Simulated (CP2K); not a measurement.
**GeF2 (SMILES [F][Ge][F]): PM6**

Aim: the energy change on altering one bond length of GeF2 at PM6, from 2 runs. 

Program for the calculation: CP2K 2026.2.

7 further runs of the same task are left out: 2 that didn't finish, 5 set aside as unsound or not needed.

**Experimental background.**

Gas-phase and matrix data for the germanium difluoride molecule, GeF₂

All values here are compiled in reference works and describe the single GeF₂ molecule, not the solid difluoride. The structure is the best established part. Microwave spectroscopy of the gas gives an equilibrium Ge–F bond length of 1.7321 Å [3] and an equilibrium F–Ge–F angle of 97.17° [3] or 97.15° [4]. Being equilibrium parameters, they can be set directly beside a computed energy minimum. The electric dipole moment of the gas-phase molecule is 2.61 D [2].

The electronic origin T₀₀ of the lowest-lying ³B₁ state, measured from the ¹A₁ ground state by electronic spectroscopy of the gas, is 30582.7 cm⁻¹ [5]. It connects the vibrational ground levels of the two states and is neither a vertical excitation energy nor a difference between potential minima.

For the molecule held in a matrix, two sets of stretching wavenumbers are compiled. One places the symmetric stretch ν₁ at 692 cm⁻¹ and the antisymmetric stretch ν₃ at 663 cm⁻¹ [6]; the other has 685 and 655 cm⁻¹ [7]. The sets differ by 7 to 8 cm⁻¹, but in both the symmetric stretch is the higher of the two. The bend ν₂ is given as 263 cm⁻¹ [7], a value that may come from gas-phase work rather than from a matrix. Anharmonicity lowers the observed stretching fundamentals by roughly 1% relative to computed harmonic wavenumbers.

The enthalpy of formation of the gas from the elements at 298 K is −574 ± 20 kJ/mol [1]. An uncertainty of that size, about 0.2 eV per molecule, allows only a coarse check on computed energies.

Sources

[1] a printed reference work, on enthalpies of formation of free radicals
[2] a printed reference work, on electric dipole moments of small molecules
[3] a printed reference work, on gas-phase molecular structures, bond lengths and angles
[4] a printed reference work, on gas-phase structures of small inorganic molecules
[5] a printed reference work, on spectroscopy of triatomic heavy carbene analogs
[6] a printed reference work, on vibrational frequencies of triatomic metal halide molecules
[7] a printed reference work, on vibrational frequencies of triatomic metal halides

This is context; the session makes no direct comparison.

**1. Starting point**

The species is GeF2 (3 atoms), meant as a singlet with charge 0. SMILES: `[F][Ge][F]`. The shape is that of a PBE0-D4/def2-TZVP optimisation.

Bond lengths: F1–Ge2 1.745 Å, Ge2–F3 1.745 Å. Angles: F1–Ge2–F3 97.2°.

**2. A single-point energy at PM6**

molecule.xyz

```xyz
3

F     -0.675900    -1.101800    -0.497500
Ge     0.637500    -0.295200     0.320200
F      0.027600     1.332100     0.164100
```

calc.inp

```
&GLOBAL
    PROJECT_NAME calc
    RUN_TYPE ENERGY
    PRINT_LEVEL MEDIUM
&END GLOBAL

&FORCE_EVAL
    METHOD QS
    &DFT
        CHARGE 0
        MULTIPLICITY 1
        &QS
            METHOD PM6
            EPS_DEFAULT 1.0E-10
            &SE
                &COULOMB
                    CUTOFF [angstrom] 50
                    RC_RANGE [angstrom] 0
                &END COULOMB
                &EXCHANGE
                    CUTOFF [angstrom] 50
                    RC_RANGE [angstrom] 0
                &END EXCHANGE
            &END SE
        &END QS
        &POISSON
            PERIODIC NONE
            POISSON_SOLVER ANALYTIC
        &END POISSON
        &SCF
            SCF_GUESS ATOMIC
            EPS_SCF 1.0E-06
            MAX_SCF 40
            &OT ON
                MINIMIZER CG
                PRECONDITIONER FULL_SINGLE_INVERSE
            &END OT
            &OUTER_SCF
                EPS_SCF 1.0E-06
                MAX_SCF 10
            &END OUTER_SCF
        &END SCF
        &PRINT
            &MOMENTS
                PERIODIC F
                REFERENCE COM
                MAX_MOMENT 1
            &END MOMENTS
            &MO_CUBES
                NLUMO 1
                NHOMO -1
                WRITE_CUBE F
            &END MO_CUBES
            &HIRSHFELD OFF
            &END HIRSHFELD
        &END PRINT
    &END DFT
    &SUBSYS
        &CELL
            ABC [angstrom] 9.3 10.4 8.8
            PERIODIC NONE
        &END CELL
        &TOPOLOGY
            COORD_FILE_NAME molecule.xyz
            COORD_FILE_FORMAT XYZ
            &CENTER_COORDINATES
            &END CENTER_COORDINATES
        &END TOPOLOGY
    &END SUBSYS
&END FORCE_EVAL
```

Run with:

```console
OMP_NUM_THREADS=1 cp2k.psmp -i calc.inp > calc.out 2>&1
```

The log of the run:

```text
CP2K| version string:                                       CP2K version 2026.2
[...]
 GLOBAL| Method name                                                        CP2K
[...]
 GLOBAL| Run type                                                         ENERGY
[...]
                             - Atoms:                                          3
[...]
                             - Spherical basis functions:                     12
[...]
 Number of electrons:                                                         18
[...]
     1 OT CG       0.80E-01    0.0     0.49096251       -36.3776552349 -3.64E+01
[...]
    30 OT CG       0.56E-01    0.0     0.00000056       -37.6386715134 -3.73E-12
  *** SCF run converged in    30 steps ***
  Core-core repulsion energy [eV]:                            600.00877811848181
  Core Hamiltonian energy [eV]:                             -1758.17396721900354
  Two-electron integral energy [eV]:                          267.92970139618637
  Electronic energy [eV]:                                   -1624.20911652091036
  Total energy [eV]:                                        -1024.20033840242854
  Atomic reference energy [eV]:                              1018.50714975029030
  Heat of formation [kcal/mol]:                              -131.28805963058554
[...]
 SE_DIPOLE| Moment [Debye]         -3.32827997       1.42043131      -1.68513310
 SE_DIPOLE| Derivative [a.u.]       0.00000000       0.00000000       0.00000000
 *** WARNING in qs_scf_post_se.F:140 :: Printing of MO cube files not ***
 *** implemented for Semi-Empirical method.                           ***
 ENERGY| Total FORCE_EVAL ( QS ) energy [hartree]            -37.638671513417286
[...]
```

Wall time 0.52 s (1 thread of Arm Neoverse V1, shared host).

**3. The distorted shape, same level**

molecule.xyz

```xyz
3

F     -0.872912    -1.222792    -0.620157
Ge     0.637500    -0.295200     0.320200
F      0.027600     1.332100     0.164100
```

qs.inp

```
&GLOBAL
 PROJECT_NAME qs
 RUN_TYPE ENERGY
 PRINT_LEVEL MEDIUM
&END GLOBAL
&FORCE_EVAL
 METHOD QS
 &DFT
  CHARGE 0
  MULTIPLICITY 1
  &QS
   METHOD PM6
   EPS_DEFAULT 1.0E-10
   &SE
    &COULOMB
     CUTOFF [angstrom] 50
     RC_RANGE [angstrom] 0
    &END COULOMB
    &EXCHANGE
     CUTOFF [angstrom] 50
     RC_RANGE [angstrom] 0
    &END EXCHANGE
   &END SE
  &END QS
  &POISSON
   PERIODIC NONE
   POISSON_SOLVER ANALYTIC
  &END POISSON
  &SCF
   SCF_GUESS ATOMIC
   EPS_SCF 1.0E-06
   MAX_SCF 40
   &OT ON
    MINIMIZER CG
    PRECONDITIONER FULL_SINGLE_INVERSE
   &END OT
   &OUTER_SCF
    EPS_SCF 1.0E-06
    MAX_SCF 10
   &END OUTER_SCF
  &END SCF
  &PRINT
   &MOMENTS
    PERIODIC F
    REFERENCE COM
    MAX_MOMENT 1
   &END MOMENTS
   &MO_CUBES
    NLUMO 1
    NHOMO -1
    WRITE_CUBE F
   &END MO_CUBES
   &HIRSHFELD OFF
   &END HIRSHFELD
  &END PRINT
 &END DFT
 ! structure
 &SUBSYS
  ! box in angstrom
  &CELL
   ABC [angstrom] 9.5 10.6 8.9
   PERIODIC NONE
  &END CELL
  &TOPOLOGY
   COORD_FILE_NAME molecule.xyz
   COORD_FILE_FORMAT XYZ
   &CENTER_COORDINATES
   &END CENTER_COORDINATES
  &END TOPOLOGY
 &END SUBSYS
&END FORCE_EVAL
```

Run with:

```console
OMP_NUM_THREADS=1 cp2k.psmp -i qs.inp -o qs.out
```

The log of the run:

```text
CP2K| version string:                                       CP2K version 2026.2
[...]
 GLOBAL| Method name                                                        CP2K
[...]
 GLOBAL| Run type                                                         ENERGY
[...]
                             - Atoms:                                          3
[...]
                             - Spherical basis functions:                     12
[...]
 Number of electrons:                                                         18
[...]
     1 OT CG       0.80E-01    0.0     0.46086309       -36.4679929544 -3.65E+01
[...]
    28 OT CG       0.11E+00    0.0     0.00000095       -37.6199426420 -7.40E-12
  *** SCF run converged in    28 steps ***
  Core-core repulsion energy [eV]:                            569.31926083621761
  Core Hamiltonian energy [eV]:                             -1760.30523035383362
  Two-electron integral energy [eV]:                          334.59053925102540
  Electronic energy [eV]:                                   -1593.00996072832095
  Total energy [eV]:                                        -1023.69069989210334
  Atomic reference energy [eV]:                              1018.50714975029030
  Heat of formation [kcal/mol]:                              -119.53551545510442
[...]
 SE_DIPOLE| Moment [Debye]         -4.55955337       0.61452522      -2.45726597
 SE_DIPOLE| Derivative [a.u.]       0.00000000       0.00000000       0.00000000
 *** WARNING in qs_scf_post_se.F:140 :: Printing of MO cube files not ***
 *** implemented for Semi-Empirical method.                           ***
 ENERGY| Total FORCE_EVAL ( QS ) energy [hartree]            -37.619942641963647
[...]
```

Wall time 0.5 s (1 thread of Arm Neoverse V1, shared host).

**4. Results**

At PM6:

| quantity | value |
| --- | --- |
| first shape: total energy | -37.63867 Eh |
| first shape: dipole moment | 3.99 D |
| first shape: heat of formation | -131.3 kcal/mol |
| distorted shape: total energy | -37.61994 Eh |
| distorted shape: dipole moment | 5.22 D |
| distorted shape: heat of formation | -119.5 kcal/mol |
| energy change with the F1–Ge2 bond stretched from 1.745 to 2.007 Å | 0.510 eV |

What this shows: With the F1–Ge2 bond stretched from 1.745 to 2.007 Å the energy rises by 0.51 eV (49.2 kJ/mol). The first shape isn't relaxed at this level, so the change isn't measured from a minimum.
